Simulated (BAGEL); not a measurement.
# TiCl4 (titanium tetrachloride) at HF/3-21G (density fitting with qzvpp-jkfit)

Aim: the energy change on altering one bond length of TiCl4 (titanium tetrachloride) at HF/3-21G (density fitting with qzvpp-jkfit), from 2 runs. 

Program for the calculation: BAGEL 1.2.2.

8 further runs of the same task are left out: 7 that didn't finish, 1 set aside as unsound or not needed.

**What is known from experiment.**

Titanium tetrachloride, TiCl₄: the free molecule in the gas

The values below describe the tetrahedral molecule in the gas phase and are all taken from reference works, so they serve as general benchmarks rather than fine tests of a calculation.

Electron diffraction gives a Ti–Cl bond length of 2.170 Å [7]. Vibrational averaging makes a length measured in this way slightly greater than that at the minimum of the potential energy, by roughly a few thousandths of an ångström.

Vibrational spectroscopy gives all four fundamentals. One compilation puts the symmetric stretch ν₁ (A₁) at 389 cm⁻¹, the doubly degenerate bend ν₂ (E) at 114 cm⁻¹, the antisymmetric stretch ν₃ (F₂) at 498 cm⁻¹ and the triply degenerate bend ν₄ (F₂) at 136 cm⁻¹ [8].

Photoelectron spectroscopy places the lowest ionisation, from chlorine 3p π orbitals, at 11.8 eV, and a second ionisation of the same orbital character at 12.78 eV [3]. Another compilation gives a vertical ionisation energy of 11.78 eV for the t₁ orbital [4], which matches the first of these within rounding. The second band, about 1.0 eV higher, is to be compared with a deeper level and not with the first ionisation energy.

Thermochemical compilations give a standard enthalpy of formation of the gas from the elements of −763.2 kJ/mol [1], and −763.161 kJ/mol at 298 K [2]. These are the same number after rounding, and the agreement need not mean independent measurements. The standard entropy of the gas at 298 K is 354.8 J/(mol K) [6].

For the electric response, the tabulated average dipole polarizability of the ground state is 16.4 × 10⁻²⁴ cm³ [5], equivalent to 16.4 Å³.

Sources

[1] a printed reference work, on standard thermodynamic data of inorganic and organic substances
[2] a printed reference work, on thermochemical data of inorganic substances
[3] a printed reference work, on electronic spectra of transition-metal halide and oxide molecules
[4] a printed reference work, on photoelectron ionization energies of small inorganic molecules
[5] a printed reference work, on average electric dipole polarizabilities of molecules
[6] a printed reference work, on thermochemistry of titanium hydride, halides, oxides, carbide, nitride
[7] a printed reference work, on gas-phase molecular structures of inorganic molecules
[8] a printed reference work, on vibrational frequencies of tetrahedral halogeno compounds

This is context; the session makes no direct comparison.

**1. The structure to begin with**

TiCl4 has 5 atoms, charge 0, and is taken as a singlet. As SMILES, `[Cl][Ti]([Cl])([Cl])[Cl]`. The coordinates come from a PBE0-D4/def2-TZVP relaxation.

Bond lengths: Cl1–Ti2 2.162 Å, Ti2–Cl3 2.162 Å, Ti2–Cl4 2.162 Å, Ti2–Cl5 2.162 Å. Angles: Cl1–Ti2–Cl3 109.5°, Cl1–Ti2–Cl4 109.5°, Cl1–Ti2–Cl5 109.5°, Cl3–Ti2–Cl4 109.5°, Cl3–Ti2–Cl5 109.5°, Cl4–Ti2–Cl5 109.5°.

**2. The energy at HF/3-21G (density fitting with qzvpp-jkfit)**

File job.json:

```json
{ "bagel": [

{
  "title": "molecule",
  "basis": "3-21g",
  "df_basis": "qzvpp-jkfit",
  "angstrom": true,
  "geometry": [
    { "atom": "Cl", "xyz": [      -1.024380,      -0.069130,       1.902540 ] },
    { "atom": "Ti", "xyz": [       0.000000,       0.000000,       0.000000 ] },
    { "atom": "Cl", "xyz": [       1.750310,      -1.266570,       0.077530 ] },
    { "atom": "Cl", "xyz": [      -1.326110,      -0.697940,      -1.558240 ] },
    { "atom": "Cl", "xyz": [       0.600180,       2.033630,      -0.421830 ] }
  ]
},

{
  "title": "hf"
},

{
  "title": "print",
  "file": "orbitals.molden",
  "orbitals": true
}

]}
```

Command:

```console
$ BAGEL_NUM_THREADS=1 BAGEL job.json > job.out
```

The program printed:

```text
* using 1 threads per process

  ===============================================================
  ===============================================================

  *** Geometry ***

  { "atom" : "Cl", "xyz" : [     -1.935798,     -0.130637,      3.595280 ] },
  { "atom" : "Ti", "xyz" : [      0.000000,      0.000000,      0.000000 ] },
  { "atom" : "Cl", "xyz" : [      3.307607,     -2.393470,      0.146510 ] },
  { "atom" : "Cl", "xyz" : [     -2.505985,     -1.318915,     -2.944647 ] },
  { "atom" : "Cl", "xyz" : [      1.134176,      3.843004,     -0.797143 ] },

  Number of auxiliary basis functions:      776

  Since a DF basis is specified, we compute 2- and 3-index integrals:
    o Being stored without compression. Storage requirement is 0.039 GB

  Number of basis functions:       79
  Number of electrons      :       90

    * METHOD: MOLECULE                             0.58

  *** RHF ***

  === Nuclear Repulsion ===
   626.0973268588

      * DIIS with orbital gradients will be used.

  === RHF iteration (3-21g) ===
      0      -2673.25278306          0.01793786           0.26
      1      -2670.57632843          0.10009124           0.25
      2      -2673.52784355          0.01757497           0.25
      3      -2673.67656982          0.00143844           0.25
      4      -2673.67818831          0.00045087           0.24
      5      -2673.67842049          0.00010611           0.25
      6      -2673.67845085          0.00004087           0.24
      7      -2673.67845433          0.00000927           0.24
      8      -2673.67845441          0.00000086           0.23
      9      -2673.67845442          0.00000022           0.22
     10      -2673.67845442          0.00000005           0.24
     11      -2673.67845442          0.00000001           0.25
     12      -2673.67845442          0.00000000           0.24
    * SCF iteration converged.

    * Permanent dipole moment:
           (    0.000001,    -0.000001,    -0.000004) a.u.

    * METHOD: HF                                   3.54

    * METHOD: PRINT                                0.01

  ===============================================================
```

Wall time 4.5 s (1 thread of Arm Neoverse V1, shared host); peak memory 0.21 GiB.

**3. The distorted shape, same level**

File job.json:

```json
{ "bagel" : [

{
  "title" : "molecule",
  "basis" : "3-21g",
  "df_basis" : "qzvpp-jkfit",
  "angstrom" : true,
  "geometry" : [
    { "atom" : "Cl", "xyz" : [      -0.626526,       0.140263,       2.370036 ] },
    { "atom" : "Ti", "xyz" : [       0.397854,       0.209393,       0.467496 ] },
    { "atom" : "Cl", "xyz" : [       2.148164,      -1.057177,       0.545026 ] },
    { "atom" : "Cl", "xyz" : [      -1.326110,      -0.697940,      -1.558240 ] },
    { "atom" : "Cl", "xyz" : [       0.998034,       2.243023,       0.045666 ] }
  ]
},

{ "title" : "hf" },

{ "title" : "print", "file" : "orbitals.molden", "orbitals" : true }

]}
```

Command:

```console
$ BAGEL_NUM_THREADS=1 BAGEL job.json > job.out
```

The program printed:

```text
* using 1 threads per process

  ===============================================================
  ===============================================================

  *** Geometry ***

  { "atom" : "Cl", "xyz" : [     -1.183963,      0.265059,      4.478719 ] },
  { "atom" : "Ti", "xyz" : [      0.751835,      0.395695,      0.883439 ] },
  { "atom" : "Cl", "xyz" : [      4.059442,     -1.997775,      1.029950 ] },
  { "atom" : "Cl", "xyz" : [     -2.505985,     -1.318915,     -2.944647 ] },
  { "atom" : "Cl", "xyz" : [      1.886011,      4.238699,      0.086296 ] },

  Number of auxiliary basis functions:      776

  Since a DF basis is specified, we compute 2- and 3-index integrals:
    o Being stored without compression. Storage requirement is 0.039 GB

  Number of basis functions:       79
  Number of electrons      :       90

    * METHOD: MOLECULE                             0.62

  *** RHF ***

  === Nuclear Repulsion ===
   587.5411879953

      * DIIS with orbital gradients will be used.

  === RHF iteration (3-21g) ===
      0      -2673.13719582          0.01791924           0.28
      1      -2660.73994538          0.15449005           0.26
      2      -2673.20006023          0.03157773           0.26
      3      -2673.52797725          0.01342065           0.26
      4      -2673.61190103          0.00473872           0.27
      5      -2673.62569472          0.00041529           0.26
      6      -2673.62592390          0.00015016           0.25
      7      -2673.62600398          0.00004702           0.26
      8      -2673.62601029          0.00001697           0.25
      9      -2673.62601138          0.00000537           0.26
     10      -2673.62601147          0.00000280           0.26
     11      -2673.62601150          0.00000157           0.26
     12      -2673.62601151          0.00000061           0.27
     13      -2673.62601151          0.00000032           0.26
     14      -2673.62601151          0.00000018           0.26
     15      -2673.62601151          0.00000007           0.26
     16      -2673.62601151          0.00000003           0.25
     17      -2673.62601151          0.00000001           0.26
     18      -2673.62601151          0.00000001           0.26
    * SCF iteration converged.

    * Permanent dipole moment:
           (   -0.895648,    -0.471386,    -1.052433) a.u.

    * METHOD: HF                                   5.37

    * METHOD: PRINT                                0.02

  ===============================================================
```

Wall time 6.3 s (1 thread of Arm Neoverse V1, shared host); peak memory 0.21 GiB.

**4. What came out**

Level: HF/3-21G (density fitting with qzvpp-jkfit).

| quantity | value |
| --- | --- |
| first shape: total energy | -2673.67845 Eh |
| first shape: dipole moment | 0.00 D |
| first shape: HOMO energy | -13.50 eV |
| first shape: LUMO energy | -1.05 eV |
| first shape: HOMO–LUMO gap | 12.45 eV |
| distorted shape: total energy | -2673.62601 Eh |
| distorted shape: dipole moment | 3.71 D |
| distorted shape: HOMO energy | -11.98 eV |
| distorted shape: LUMO energy | -2.51 eV |
| distorted shape: HOMO–LUMO gap | 9.47 eV |
| energy change with the Ti2–Cl4 bond stretched from 2.162 to 2.811 Å | 1.427 eV |

What this shows: With the Ti2–Cl4 bond stretched from 2.162 to 2.811 Å the energy rises by 1.43 eV (33 kcal/mol). The first shape isn't relaxed at this level, so the change isn't measured from a minimum.
